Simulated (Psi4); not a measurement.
**ClF (chlorine monofluoride) at wB97X-D/3-21G**

Wanted: a structure relaxation of ClF (chlorine monofluoride). 

The calculation is run with Psi4 1.11.

5 further runs of the same task are left out: 5 set aside as unsound or not needed. Runs told in other sessions of the task aren't counted.

**Experimental background.**

These values for the free ClF molecule come from reference works and suit a general check of a calculation better than a fine test.

The equilibrium Cl–F distance is given as $1.63$ Å [4], and a second compilation has $1.6281$ Å [5]. The two agree on rounding, and the equilibrium distance can be set directly beside a computed energy minimum.

For the bond dissociation energy, the compiled values are $61.0$ kcal/mol at 298 K [1], $60.5$ kcal/mol [2] and $60.3$ kcal/mol [3], a span of $0.7$ kcal/mol. A static bond energy computed without spin-orbit coupling lies above the 0 K dissociation energy by roughly 2 kcal/mol, about half of it zero-point energy and half the spin-orbit lowering of the free atoms, while the 298 K enthalpy is itself roughly 1 kcal/mol above the 0 K value.

The formation enthalpies agree less well. At 298 K one compilation gives $-13.5$ kcal/mol [10] and another $-50.3$ kJ/mol [11], or about $-12$ kcal/mol; an old value for 0 K is $-12.12 \pm 0.6$ kcal/mol [9]. The quantity hardly changes between these temperatures, so all three can be compared. Taken with the well-known enthalpies of the free atoms, the 298 K bond energy implies about $-13$ kcal/mol, which favours the more negative figure; the other two are doubtful.

The dipole moment is $0.88$ D [4] or $0.89$ D [6], which tests the magnitude of a computed dipole to about a hundredth of a debye.

The quadrupole coupling constant $eqQ$ of $^{35}$Cl is $-146.0$ MHz [8], and the same magnitude appears unsigned in another compilation [7]. A computed field gradient at chlorine must first be converted with a nuclear quadrupole moment, whose adopted value affects the comparison.

Sources

[1] a printed reference work, on bond dissociation energies of gaseous molecules
[2] a printed reference work, on bond properties of heteronuclear diatomic molecules
[3] a printed reference work, on bond lengths and energies of heteronuclear diatomics
[4] a printed reference work, on bond lengths and dipole moments of small molecules
[5] a printed reference work, on bond force constants and lengths of diatomic molecules
[6] a printed reference work, on preparation and properties of halogen fluorides
[7] a printed reference work, on nuclear quadrupole coupling in diatomic halides
[8] a printed reference work, on nuclear quadrupole coupling constants in molecules
[9] a printed reference work, on enthalpies of formation of small gas molecules
[10] a printed reference work, on thermodynamic properties of gaseous interhalogen compounds
[11] a printed reference work, on standard thermodynamic properties of inorganic substances

The runs below aren't set against these values.

## (1) Starting point

The species is ClF (2 atoms), meant as a singlet with charge 0. As SMILES, `FCl`. The shape is that of a PBE0-D4/def2-TZVP optimisation. The run starts from this shape.

Bond lengths: F1–Cl2 1.620 Å.

## (2) A geometry optimisation at wB97X-D/3-21G

The input, calc.inp:

```
memory 1.6 GB

molecule geom {
  0 1
  F      0.00000000     0.00000000     0.05912953
  Cl     0.00000000     0.00000000     3.11986224
  units bohr
  symmetry c1
}

set {
  basis                3-21G
  reference            rks
  puream               true
  scf_type             pk
  dft_radial_points    99
  dft_spherical_points 590
  g_convergence        gau_tight
  geom_maxiter         50
}

e_tot, wfn = optimize('wb97x-d', return_wfn=True)
```

The run is started by

```sh
$ psi4 calc.inp calc.out -n 1
```

calc.out:

```text
[...]
  Running in c1 symmetry.
[...]
  Nuclear repulsion =   49.988030480453162
[...]
  Multiplicity = 1
[...]
  Nalpha       = 13
  Nbeta        = 13
[...]
    Number of basis functions: 22
[...]
   @RKS iter   1:  -557.14113098885935   -1.90185e-01   7.70106e-03 ADIIS/DIIS
[...]
   @RKS iter   5:  -557.16431830989734   -2.27374e-13   4.68410e-09 DIIS
[...]
    Orbital Energies [Eh]
    ---------------------
    Doubly Occupied:
       1A   -101.062096     2A    -24.726309     3A     -9.583686
       4A     -7.347400     5A     -7.329070     6A     -7.329070
       7A     -1.294814     8A     -0.929697     9A     -0.579379
      10A     -0.532128    11A     -0.532128    12A     -0.415220
      13A     -0.415220
[...]
  @RKS Final Energy:  -557.16431830989734
   => Energetics <=
    Nuclear Repulsion Energy =             46.6805294674558624
    One-Electron Energy =                -864.2764030621949587
    Two-Electron Energy =                 288.4424916542135406
    DFT Exchange-Correlation Energy =     -28.0109278150840737
    Empirical Dispersion Energy =          -0.0000085542876969
    VV10 Nonlocal Energy =                  0.0000000000000000
    Total Energy =                       -557.1643183098973395
[...]
 Multipole Moments:
 ------------------------------------------------------------------------------------
     Multipole            Electronic (a.u.)      Nuclear  (a.u.)        Total (a.u.)
 ------------------------------------------------------------------------------------
 L = 1.  Multiply by 2.5417464519 to convert [e a0] to [Debye]
 Dipole X            :          0.0000000            0.0000000            0.0000000
 Dipole Y            :          0.0000000            0.0000000            0.0000000
 Dipole Z            :         -0.1476116            0.5012410            0.3536294
 Magnitude           :                                                    0.3536294
[...]
  -Total Gradient:
     Atom            X                  Y                   Z
    ------   -----------------  -----------------  -----------------
       1       -0.000000000000     0.000000000000     0.000036637008
       2        0.000000000000     0.000000000000     0.000028657081
[...]
    Final optimized geometry and variables:
    Molecular point group: c1
    Full point group: C_inf_v
    Geometry (in Bohr), charge = 0, multiplicity = 1:
    F            0.000000000000     0.000000000000    -2.123766204370
    CL           0.000000000000     0.000000000000     1.153831580948
    Psi4 run time: 0:00:11.55
[...]
```

On the terminal:

```text
Optimizer: Optimization complete!
```

Wall time 13 s (1 thread of AMD EPYC 7B13 (Zen 3), shared host); peak memory 0.28 GiB.

The path in brief:

```
step  energy from the first frame kept (eV)  largest force (eV/Å)
   0                                 0.0000                4.1816
   1                                -0.2075                0.7829
   2                                -0.2171                0.1885
   3                                -0.2177                0.0488
   4                                -0.2178                0.0137
   5                                -0.2178                0.0048
   6                                -0.2178                0.0019
```

After the run. Bond lengths: F1–Cl2 1.734 Å.

## (3) Results

Level: wB97X-D/3-21G.

| quantity | value |
| --- | --- |
| total energy at the end | -557.16432 Eh |
| dipole moment | 0.90 D |
| HOMO energy | -11.30 eV |
| LUMO energy | -1.56 eV |
| HOMO–LUMO gap | 9.74 eV |
| bond length | 1.734 Å |
| dispersion energy | -0.02 kJ/mol |

In words: At the final geometry: Bond lengths: F1–Cl2 1.734 Å. The optimisation took 7 steps and changed the energy by -0.218 eV.
